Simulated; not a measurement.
# CrClO: the cost of one run

Computed with an electronic-structure code (DFT PBE with spin–orbit coupling, plane waves, PAW (the target; the first runs use scalar-relativistic PBE), unless a step's input says otherwise).

4 further runs of the same task are left out: 4 that didn't finish.

### Step 1. The structure to begin with

It takes space group Pmmn (No. 59, orthorhombic). Conventional cell: a = 3.190 Å, b = 3.867 Å, c = 7.952 Å, α = 90.00°, β = 90.00°, γ = 90.00°. Around Cl (site symmetry mm2) lie 2 Cr at 2.32 Å. Cr (site symmetry mm2) is surrounded by 4 O at 1.98 to 2.03 Å and 2 Cl at 2.32 Å. O (site symmetry mm2) is surrounded by 4 Cr at 1.98 to 2.03 Å.

Coordinates:

```
Cl Cr O
1.0
     3.19008    0.00000    0.00000
     0.00000    3.86656    0.00000
     0.00000    0.00000    7.95246
Cl Cr O
2 2 2
Direct
  0.00000 0.50000 0.68142
  0.50000 0.00000 0.31858
  0.00000 0.00000 0.10604
  0.50000 0.50000 0.89396
  0.50000 0.00000 0.94782
  0.00000 0.50000 0.05218
```

Starting moments: Cr 3.00 μB.

### Step 2. Relaxing cell and atoms (PBE, 6×6×4 mesh)

input.yaml reads:

```yaml
crystal:
  lattice:
    - [3.19007562, 0.0, 0.0]
    - [0.0, 3.86656054, 0.0]
    - [0.0, 0.0, 7.95246044]
  atoms:
    - { symbol: Cl, position: [0.0, 0.5, 0.68142194] }
    - { symbol: Cl, position: [0.5, 0.0, 0.31857806] }
    - { symbol: Cr, position: [0.0, 0.0, 0.10604032], spin: 3.0 }
    - { symbol: Cr, position: [0.5, 0.5, 0.89395968], spin: 3.0 }
    - { symbol: O, position: [0.5, 0.0, 0.9478179] }
    - { symbol: O, position: [0.0, 0.5, 0.0521821] }
basis:
  ecutwfc: 420
  ecutrho_ratio: 4
kpoints:
  mp_grid: { grid: [6, 6, 4] }
hamiltonian:
  xc: pbe
scf:
  occupations: { method: gaussian, width: 0.05 }
output:
  forces: true
  stress: true
  eigenvalues: true
  populations: true
magnetization:
  spin_polarized: true
relax:
  f_tol: 0.03
  max_steps: 60
  cell: { stress_tol: 0.3 }
```

The run is started by

```sh
dft run input.yaml --threads 4 --pin off --max-ram 7168MiB --backend cpu --events-out ev --progress --plain --runs-dir out
```

What time and memory should one allow on 4 threads of Arm Neoverse V1, shared host?

About 45 s, with a peak of 0.62 GiB.
